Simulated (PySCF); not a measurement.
**A workflow on GeF2 (SMILES [F][Ge][F])**

Aim: a geometry optimisation (B3PW91/pcSseg-1), then a single-point energy (CCSD(T)/cc-pCVDZ), then ionisation energies (EOM-CCSD/def2-mTZVP) of GeF2. The job is set up through a Python script.

Program for the calculation: PySCF 2.14.0.

1 further run of the same task is left out (for a faulty analytic Hessian).

**What is known from experiment.**

Gas-phase and matrix data for the germanium difluoride molecule, GeF₂

All values here are compiled in reference works and describe the single GeF₂ molecule, not the solid difluoride. The structure is the best established part. Microwave spectroscopy of the gas gives an equilibrium Ge–F bond length of 1.7321 Å [3] and an equilibrium F–Ge–F angle of 97.17° [3] or 97.15° [4]. Being equilibrium parameters, they can be set directly beside a computed energy minimum. The electric dipole moment of the gas-phase molecule is 2.61 D [2].

The electronic origin T₀₀ of the lowest-lying ³B₁ state, measured from the ¹A₁ ground state by electronic spectroscopy of the gas, is 30582.7 cm⁻¹ [5]. It connects the vibrational ground levels of the two states and is neither a vertical excitation energy nor a difference between potential minima.

For the molecule held in a matrix, two sets of stretching wavenumbers are compiled. One places the symmetric stretch ν₁ at 692 cm⁻¹ and the antisymmetric stretch ν₃ at 663 cm⁻¹ [6]; the other has 685 and 655 cm⁻¹ [7]. The sets differ by 7 to 8 cm⁻¹, but in both the symmetric stretch is the higher of the two. The bend ν₂ is given as 263 cm⁻¹ [7], a value that may come from gas-phase work rather than from a matrix. Anharmonicity lowers the observed stretching fundamentals by roughly 1% relative to computed harmonic wavenumbers.

The enthalpy of formation of the gas from the elements at 298 K is −574 ± 20 kJ/mol [1]. An uncertainty of that size, about 0.2 eV per molecule, allows only a coarse check on computed energies.

Sources

[1] a printed reference work, on enthalpies of formation of free radicals
[2] a printed reference work, on electric dipole moments of small molecules
[3] a printed reference work, on gas-phase molecular structures, bond lengths and angles
[4] a printed reference work, on gas-phase structures of small inorganic molecules
[5] a printed reference work, on spectroscopy of triatomic heavy carbene analogs
[6] a printed reference work, on vibrational frequencies of triatomic metal halide molecules
[7] a printed reference work, on vibrational frequencies of triatomic metal halides

This is context; the session makes no direct comparison.

## (1) The structure to begin with

The species is GeF2 (3 atoms), meant as a singlet with charge 0. SMILES: `[F][Ge][F]`. All atoms were displaced at random from a relaxed shape. The run starts from this shape.

Bond lengths: Ge1–F2 1.773 Å, Ge1–F3 1.638 Å. Angles: F2–Ge1–F3 96.7°.

## (2) A geometry optimisation at B3PW91/pcSseg-1 (density fitting with def2-universal-jkfit) (run 1)

File job.py:

```python
from pyscf import gto, dft
from pyscf.geomopt.geometric_solver import kernel as optimise

system = gto.M(
    atom='''
Ge     0.012987    -0.109880    -0.745359
F      1.305872     0.037478     0.459487
F     -1.239069    -0.025332     0.307804
''',
    verbose=3,
    basis='pcsseg-1',
    charge=0,
    max_memory=1860,
    spin=0,
)

ks = dft.RKS(system, xc='b3pw91')
ks = ks.density_fit(auxbasis='def2-universal-jkfit')
converged, mol_eq = optimise(ks, maxsteps=100)
print('converged:', converged)
print(mol_eq.tostring())

ks.reset(mol_eq)
system = mol_eq
ks.kernel()
energy = ks.e_tot
print('Final energy', energy)
```

Command:

```
$ OMP_NUM_THREADS=1 python job.py
```

The program printed:

```text
maxiter                   100
[... 19 lines left out ...]
> Will converge when all 5 criteria are reached:
[... 24 lines left out ...]
Step    0 : Gradient = 6.791e-02/8.345e-02 (rms/max) Energy = -2276.4694226526
[... 42 lines left out ...]
converged SCF energy = -2276.47816139657
[... 51 lines left out ...]
converged SCF energy = -2276.47820097289
[... 43 lines left out ...]
Converged! =D
[... 1 line left out ...]
converged: True
Ge          0.08417025       -0.10827012       -0.75969753
F           1.33394192       -0.03953097        0.47937487
F          -1.30456424        0.06207089        0.30970629
converged SCF energy = -2276.47820934075
Final energy -2276.478209340748
```

Wall time 92 s (1 thread of Intel Xeon at 2.50GHz (Skylake/Cascade Lake), shared host); peak memory 0.58 GiB.

Step by step:

| step | energy from the first frame kept (eV) | largest force (eV/Å) |
| --- | --- | --- |
| 0 | 0.0000 | 4.2912 |
| 1 | -0.2297 | 0.6650 |
| 2 | -0.2371 | 0.1709 |
| 3 | -0.2378 | 0.0136 |
| 4 | -0.2379 | 0.0367 |
| 5 | -0.2376 | 0.3184 |
| 6 | -0.2389 | 0.1856 |
| 7 | -0.2391 | 0.0147 |
| 8 | -0.2391 | 0.0150 |

After the run. Bond lengths: Ge1–F2 1.761 Å, Ge1–F3 1.761 Å. Angles: F2–Ge1–F3 97.4°.

## (3) A single-point energy at CCSD(T)/cc-pCVDZ (run 3)

File calc.py:

```python
from pyscf import gto, scf, cc

mol = gto.Mole()
mol.atom = [
    ('Ge', (0.084170, -0.108270, -0.759698)),
    ('F', (1.333942, -0.039531, 0.479375)),
    ('F', (-1.304564, 0.062071, 0.309706)),
]
mol.charge = 0
mol.max_memory = 1860
mol.verbose = 3
mol.basis = 'cc-pcvdz'
mol.build()

mf = scf.RHF(mol)
mf.kernel()

mycc = cc.CCSD(mf)
mycc.kernel()
e_t = mycc.ccsd_t()
e_tot = mycc.e_tot + e_t
print('E = %.10f Eh' % e_tot)
```

Command:

```
$ OMP_NUM_THREADS=1 python calc.py
```

The program printed:

```text
converged SCF energy = -2274.29136198028
E(CCSD) = -2275.393869205726  E_corr = -1.102507225441402
CCSD(T) correction = -0.0147256944355833
E = -2275.4085949002 Eh
```

Run time: 2.6 min. Hardware: 1 thread of Intel Xeon at 2.50GHz (Skylake/Cascade Lake), shared host; peak memory 0.56 GiB.

## (4) Ionisation energies at EOM-CCSD/def2-mTZVP (root kind ip) (run 4)

File calc.py:

```python
import numpy
from pyscf import gto, cc

molecule = gto.M(
    atom=[
    ('Ge', (0.084170, -0.108270, -0.759698)),
    ('F', (1.333942, -0.039531, 0.479375)),
    ('F', (-1.304564, 0.062071, 0.309706)),
],
    max_memory=1860,
    charge=0,
    basis='def2-mtzvp',
    verbose=4,
)

myscf = molecule.RHF()
myscf.kernel()

mycc = cc.CCSD(myscf, frozen=11)
mycc.kernel()
e_final = mycc.e_tot
print('E(%s) = %.9f' % ('EOM-CCSD', e_final))

e, vec = mycc.ipccsd(nroots=3)
roots = numpy.atleast_1d(e) * 27.211386
print('EOM-IP-CCSD roots (eV)')
for i, w in enumerate(roots, 1):
    print('%3d %10.4f' % (i, w))
```

Command:

```
$ OMP_NUM_THREADS=1 python calc.py
```

The program printed:

```text
PySCF version 2.14.0

[... 57 lines left out ...]
converged SCF energy = -2274.40226990672
[... 12 lines left out ...]
Init t2, MP2 energy = -2274.99605848605  E_corr(MP2) -0.59378857932588
[... 14 lines left out ...]
CCSD converged
[... 3 lines left out ...]
******** <class 'pyscf.cc.eom_rccsd.EOMIP'> ********
max_space = 20
max_cycle = 50
conv_tol = 1e-07
partition = None
EOM-CCSD root 0 E = 0.4270918322720841  qpwt = 0.966347  conv = True
EOM-CCSD root 1 E = 0.5150643047277236  qpwt = 0.942554  conv = True
EOM-CCSD root 2 E = 0.5277836576755586  qpwt = 0.940436  conv = True
EOM-IP-CCSD roots (eV)
  1    11.6218
  2    14.0156
  3    14.3617
```

Wall time 30 s (1 thread of Intel Xeon at 2.50GHz (Skylake/Cascade Lake), shared host); peak memory 0.29 GiB.

## (5) Outcome

```
                                                                quantity           value
                         run 1, B3PW91/pcSseg-1: total energy at the end  -2276.47821 Eh
                                   run 1, B3PW91/pcSseg-1: dipole moment          2.58 D
                                     run 1, B3PW91/pcSseg-1: HOMO energy        -8.84 eV
                                     run 1, B3PW91/pcSseg-1: LUMO energy        -2.87 eV
                                   run 1, B3PW91/pcSseg-1: HOMO–LUMO gap         5.96 eV
                                   run 3, CCSD(T)/cc-pCVDZ: total energy  -2275.40859 Eh
           run 3, CCSD(T)/cc-pCVDZ: dipole moment (Hartree–Fock density)          2.97 D
            run 3, CCSD(T)/cc-pCVDZ: HOMO energy (Hartree–Fock orbitals)       -11.80 eV
            run 3, CCSD(T)/cc-pCVDZ: LUMO energy (Hartree–Fock orbitals)         0.47 eV
          run 3, CCSD(T)/cc-pCVDZ: HOMO–LUMO gap (Hartree–Fock orbitals)        12.26 eV
                             run 3, CCSD(T)/cc-pCVDZ: correlation energy     -1117.2 mEh
                                 run 3, CCSD(T)/cc-pCVDZ: (T) correction      -14.73 mEh
                                  run 3, CCSD(T)/cc-pCVDZ: T1 diagnostic           0.012
           run 4, EOM-CCSD/def2-mTZVP: ground-state or mean-field energy  -2274.99200 Eh
        run 4, EOM-CCSD/def2-mTZVP: dipole moment (Hartree–Fock density)          3.00 D
         run 4, EOM-CCSD/def2-mTZVP: HOMO energy (Hartree–Fock orbitals)       -11.89 eV
         run 4, EOM-CCSD/def2-mTZVP: LUMO energy (Hartree–Fock orbitals)         0.33 eV
       run 4, EOM-CCSD/def2-mTZVP: HOMO–LUMO gap (Hartree–Fock orbitals)        12.22 eV
run 4, EOM-CCSD/def2-mTZVP: correlation energy (11 core orbitals frozen)      -589.7 mEh
                               run 4, EOM-CCSD/def2-mTZVP: T1 diagnostic           0.016
                     run 4, EOM-CCSD/def2-mTZVP: first ionisation energy        11.62 eV
```

What this shows: The optimisation (run 1, B3PW91/pcSseg-1) took 8 steps and changed the energy by -0.239 eV. The triples (run 3, CCSD(T)/cc-pCVDZ) make up 1.3 % of the correlation energy. Mulliken charges (run 4, EOM-CCSD/def2-mTZVP) of the mean-field density run from -0.58 on F2 to +1.15 on Ge1.
